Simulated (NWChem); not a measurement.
# HS (SMILES [SH]): levels of theory compared

We compute a comparison of 6 runs (UHF/STO-3G, UHF/3-21G, UHF/def2-SVP, UHF/def2-SVPD, UB3LYP/6-31G*, UMP2/pcseg-1) of HS. 

The calculation is run with NWChem 7.3.0.

23 further runs of the same task are left out: 23 set aside as unsound or not needed.

**Experimental background.**

HS is a diatomic radical with a single S–H σ bond and an unpaired electron in a π orbital that is essentially a sulfur 3p lone-pair orbital. All values here are taken from reference works.

The ground-state bond length is 1.341 Å [9], in line with the usual equilibrium distance. The harmonic frequency of the same state is 2697.0 cm⁻¹ [9]; this is an older value, and later measurements run from about the same figure to some 15 cm⁻¹ above it. The bond dissociation energy D₀ is given as 3.53 eV [8], which is low against the usual value of about 3.6 eV. As a D₀, it is smaller than the well depth of a calculated potential curve by the zero-point energy, about 0.17 eV.

The bond is only weakly polar, with a dipole moment of 0.758 D [7].

Removing an electron from the π shell takes 10.4219 ± 0.0004 eV [4]. Adding one fills that shell and gives closed-shell HS⁻; the electron affinity is listed as 2.319 ± 0.01 eV [5] and as 2.314 eV [6], a difference that lies within the uncertainty of the first.

For the gas-phase enthalpy of formation, the values are 143.0 ± 0.8 kJ/mol at 298 K [3], 138.5 ± 8 kJ/mol at 298 K [2] and 145 ± 20 kJ/mol [1]. They span 6.5 kJ/mol and agree within their uncertainties, the first being much the most tightly bounded.

Sources

[1] a printed reference work, on thermochemical and electrochemical data tables
[2] a printed reference work, on heats of formation of free radicals
[3] a printed reference work, on enthalpies of formation of free radicals
[4] a printed reference work, on ionisation energies of gas-phase atoms and small molecules
[5] a printed reference work, on electron affinities from negative-ion charge transfer reactions
[6] a printed reference work, on electron affinities and ionization of atoms and molecules
[7] a printed reference work, on electric dipole moments of small molecules
[8] a printed reference work, on spectroscopic constants of diatomic molecules
[9] a printed reference work, on ab initio calculations of small molecule properties

The runs below aren't set against these values.

### 1 The molecule

The species is HS (2 atoms), meant as a doublet with charge 0. As SMILES, `[SH]`. Geometry: relaxed at PBE0-D4/def2-TZVP.

Bond lengths: S1–H2 1.346 Å.

### 2 Energy and gradient at UHF/STO-3G (run 1)

File geom.nw:

```
start geom
title "HS gradient"
memory total 2200 mb
geometry units angstrom noautosym nocenter noautoz
 S     0.574560   -0.187810    0.295460
 H    -0.574560    0.187810   -0.295460
end
basis spherical bse
 * library STO-3G
end
scf
 nopen 1
 uhf
 thresh 1e-08
 maxiter 80
 print medium
end
task scf gradient
```

Started as:

```sh
$ nwchem geom.nw > geom.out
```

Output:

```text
[...]
  functions       =    10
[...]
  wavefunction    = UHF
[...]
         Total SCF energy =   -393.710232316191
      One electron energy =   -560.578029817888
      Two electron energy =    160.575757606985
 Nuclear repulsion energy =      6.292039894712
                       Sz =      0.5000
                 Sz(Sz+1) =      0.7500
                      S^2 =      0.7529
[...]
                         UHF ENERGY GRADIENTS
    atom               coordinates                        gradient
                 x          y          z           x          y          z
   1 S       1.085761  -0.354909   0.558338    0.004963  -0.001622   0.002552
   2 H      -1.085761   0.354909  -0.558338   -0.004963   0.001622  -0.002552
[...]
```

It took 0.71 s on 1 thread of Intel Xeon 6975P-C (Granite Rapids), shared host; peak memory 0.1 GiB.

### 3 Energy and gradient at UHF/3-21G (run 2)

File run.py:

```python
from ase import Atoms
from ase.calculators.nwchem import NWChem

system = Atoms('SH', positions=[
    [0.574560, -0.187810, 0.295460],
    [-0.574560, 0.187810, -0.295460],
])

calc = NWChem(
    label='calc',
    theory='scf',
    memory='2200 mb',
    basis='3-21G',
    basispar='spherical bse',
    scf={'nopen': '1', 'uhf': None, 'thresh': '1e-08', 'maxiter': '80'},
)
system.calc = calc

forces = system.get_forces()
e = system.get_potential_energy()
print(f"E = {e:.6f} eV")
print("forces (eV/A):")
for s, f in zip(system.symbols, forces):
    print(f"{s:2s} {f[0]:10.5f} {f[1]:10.5f} {f[2]:10.5f}")
```

Started as:

```sh
$ export ASE_NWCHEM_COMMAND="nwchem PREFIX.nwi > PREFIX.nwo"
$ python run.py
```

Output:

```text
E = -10778.930408 eV
forces (eV/A):
S     0.26631   -0.08706    0.13694
H    -0.26631    0.08706   -0.13694
```

The calculator wrote calc.nwi:

```
title "calc"

permanent_dir calc

scratch_dir calc

start calc

geometry units angstrom nocenter noautosym noautoz
  S  5.7455999999999996e-01 -1.8781000000000000e-01 2.9546000000000000e-01
  H  -5.7455999999999996e-01 1.8781000000000000e-01 -2.9546000000000000e-01
end

memory 2200 mb

basis spherical bse noprint
   * library 3-21G
end

scf
  nopen 1
  uhf
  thresh 1e-08
  maxiter 80
end

task scf gradient
```

calc.nwo:

```text
Northwest Computational Chemistry Package (NWChem) 7.3.0
             --------------------------------------------------------

           Job information
           ---------------

    nwchem branch   = 7.3.0
    use scalapack   = T
    input           = calc.nwi
    prefix          = calc.
    data base       = calc/calc.db
    status          = startup
    nproc           =        1

           Memory information
           ------------------

    heap     =     72089600 doubles =      550.0 Mbytes
    stack    =     72089597 doubles =      550.0 Mbytes
    global   =    144179200 doubles =     1100.0 Mbytes (distinct from heap & stack)
    total    =    288358397 doubles =     2200.0 Mbytes
    verify   = yes
    hardfail = no

[... 33 lines left out ...]
            Nuclear Dipole moment (a.u.)
[... 57 lines left out ...]
 1-e energy   =    -560.183685
[... 7 lines left out ...]
         Quadratically convergent UHF
[... 13 lines left out ...]
       Final UHF  results
[... 3 lines left out ...]
      One electron energy =   -560.420179563728
[... 1 line left out ...]
 Nuclear repulsion energy =      6.292039894712
[... 27 lines left out ...]
          Final beta eigenvalues
[... 130 lines left out ...]
                     UHF Final Beta Molecular Orbital Analysis
[... 165 lines left out ...]
                              NWChem Gradients Module
                              -----------------------

                                       calc

  wavefunction    =   UHF

                         UHF ENERGY GRADIENTS

    atom               coordinates                        gradient
                 x          y          z           x          y          z
   1 S       1.085761  -0.354909   0.558338   -0.005179   0.001693  -0.002663
   2 H      -1.085761   0.354909  -0.558338    0.005179  -0.001693   0.002663

                 ----------------------------------------
                 |  Time  |  1-e(secs)   |  2-e(secs)   |
                 ----------------------------------------
                 |  CPU   |       0.00   |       0.02   |
                 ----------------------------------------
                 |  WALL  |       0.00   |       0.02   |
                 ----------------------------------------

 Task  times  cpu:        0.2s     wall:        0.2s
 Total times  cpu:        0.2s     wall:        0.2s
```

Wall time 1.7 s (1 thread of Intel Xeon 6975P-C (Granite Rapids), shared host); peak memory 0.1 GiB.

Runs 3 to 4 aren't shown in full; the table further down has their settings and results.

### 4 Energy and gradient at UB3LYP/6-31G(d) (Cartesian functions) (run 5)

File work.nw:

```
start work
title "HS"
memory stack 880 mb heap 220 mb global 1100 mb
geometry units angstrom noautosym nocenter noautoz
  S     0.574560   -0.187810    0.295460
  H    -0.574560    0.187810   -0.295460
end
basis "ao basis" cartesian
  S library 6-31G*
  H library 6-31G*
end
dft
  xc b3lyp
  mult 2
  grid xfine
  convergence energy 1e-08
  maxiter 100
  mulliken
end
task dft gradient
```

Started as:

```sh
$ nwchem work.nw > work.out
```

Output:

```text
[...]
          Wavefunction type:  spin polarized.
          No. of atoms     :     2
          No. of electrons :    17
[...]
          Charge           :     0
          Spin multiplicity:     2
[...]
          AO basis - number of functions:    21
[...]
              XC Information
              --------------
                         B3LYP Method XC Potential
                     Hartree-Fock (Exact) Exchange  0.200
                        Slater Exchange Functional  0.800 local
                    Becke 1988 Exchange Functional  0.720 non-local
              Lee-Yang-Parr Correlation Functional  0.810
                  VWN I RPA Correlation Functional  0.190 local
[...]
 d= 0,ls=0.0,diis     1   -398.7239329059 -4.05D+02  1.26D-02  4.52D-02     0.3
[...]
 d= 0,ls=0.0,diis     8   -398.7399791396 -1.78D-09  1.06D-06  6.64D-11     1.9
[...]
         Total DFT energy =     -398.739979139569
      One electron energy =     -562.713321124116
           Coulomb energy =      183.702741882141
    Exchange-Corr. energy =      -26.021439792306
 Nuclear repulsion energy =        6.292039894712
[...]
      Total Density - Mulliken Population Analysis
     ---------------------------------------------
    Atom       Charge   Shell Charges
 -----------   ------   -------------------------------------------------------
    1 S   16    16.11   2.00  1.99  5.97  1.47  2.89  0.53  1.27 -0.02
    2 H    1     0.89   0.50  0.39
[...]
      <S2> =      0.7524 (Exact =     0.7500)
[...]
  wavefunction    = open shell
                         DFT ENERGY GRADIENTS
    atom               coordinates                        gradient
                 x          y          z           x          y          z
   1 S       1.085761  -0.354909   0.558338   -0.004113   0.001344  -0.002115
   2 H      -1.085761   0.354909  -0.558338    0.004113  -0.001344   0.002115
[...]
```

Wall time 2.9 s (1 thread of Intel Xeon 6975P-C (Granite Rapids), shared host); peak memory 0.12 GiB.

### 5 Energy and gradient at UMP2/pcseg-1 (run 6)

File input.nw:

```
start input
title "HS gradient"
memory 2200 mb
charge 0

geometry units angstrom noautosym nocenter noautoz
S      0.574560    -0.187810     0.295460
H     -0.574560     0.187810    -0.295460
end

basis spherical bse
* library pcseg-1
end

scf
doublet
uhf
thresh 1e-08
maxiter 80
end

mp2
freeze core 5
tight
end

task mp2 gradient
```

Started as:

```sh
$ nwchem input.nw > input.out
```

Output:

```text
[...]
  functions       =    23
[...]
  wavefunction    = UHF
[...]
         Total SCF energy =   -398.056453014752
      One electron energy =   -562.654968320656
      Two electron energy =    158.306475411193
 Nuclear repulsion energy =      6.292039894712
                       Sz =      0.5000
                 Sz(Sz+1) =      0.7500
                      S^2 =      0.7585
[...]
          Total MP2 energy          -398.163484777835
[...]
                         mp2 ENERGY GRADIENTS
    atom               coordinates                        gradient
                 x          y          z           x          y          z
   1 S       1.085761  -0.354909   0.558338    0.000259  -0.000085   0.000133
   2 H      -1.085761   0.354909  -0.558338   -0.000259   0.000085  -0.000133
[...]
```

Run time: 2.8 s. Hardware: 1 thread of Intel Xeon 6975P-C (Granite Rapids), shared host; peak memory 0.11 GiB.

### 6 Overview of the runs

| run | level | Cartesian functions | iteration cap | energy (Eh) | dipole moment (D) | HOMO energy (eV) | LUMO energy (eV) | wall time |
| --- | --- | --- | --- | --- | --- | --- | --- | --- |
| 1 | UHF/STO-3G | no | 80 | -393.710232 | 0.68 | -6.61 | 5.97 | 0.71 s |
| 2 | UHF/3-21G | no | 80 | -396.118390 | 1.33 | -10.30 | 0.03 | 1.7 s |
| 3 | UHF/def2-SVP | no | 80 | -397.960008 | 1.06 | -10.11 | 0.68 | 0.93 s |
| 4 | UHF/def2-SVPD | no | 80 | -397.966822 | 0.89 | – | – | 1.7 s |
| 5 | UB3LYP/6-31G* (Cartesian functions) | yes | 100 | -398.739979 | 1.07 | -7.05 | -4.85 | 2.9 s |
| 6 | UMP2/pcseg-1 | no | 80 | -398.163485 | 1.09 | -10.30 | 0.00 | 2.8 s |

### 7 Outcome

| quantity | value |
| --- | --- |
| run 6: total energy | -398.16348 Eh |
| run 6: dipole moment (of the density that the program reports) | 1.09 D |
| run 6: HOMO energy (Hartree–Fock orbitals) (highest over α and β) | -10.30 eV |
| run 6: LUMO energy (Hartree–Fock orbitals) (lowest over α and β) | 0.00 eV |
| run 6: correlation energy (5 core orbitals frozen) | -107.0 mEh |
| run 6: ⟨S²⟩ of the reference determinant | 0.758 |
| run 6: largest force on an atom | 0.016 eV/Å |

The dipole moment (its size) runs from 0.68 D (UHF/STO-3G) to 1.33 D (UHF/3-21G). In run 1 the basis is minimal, so the values are rough. All runs together took 11 s, the longest 2.9 s.
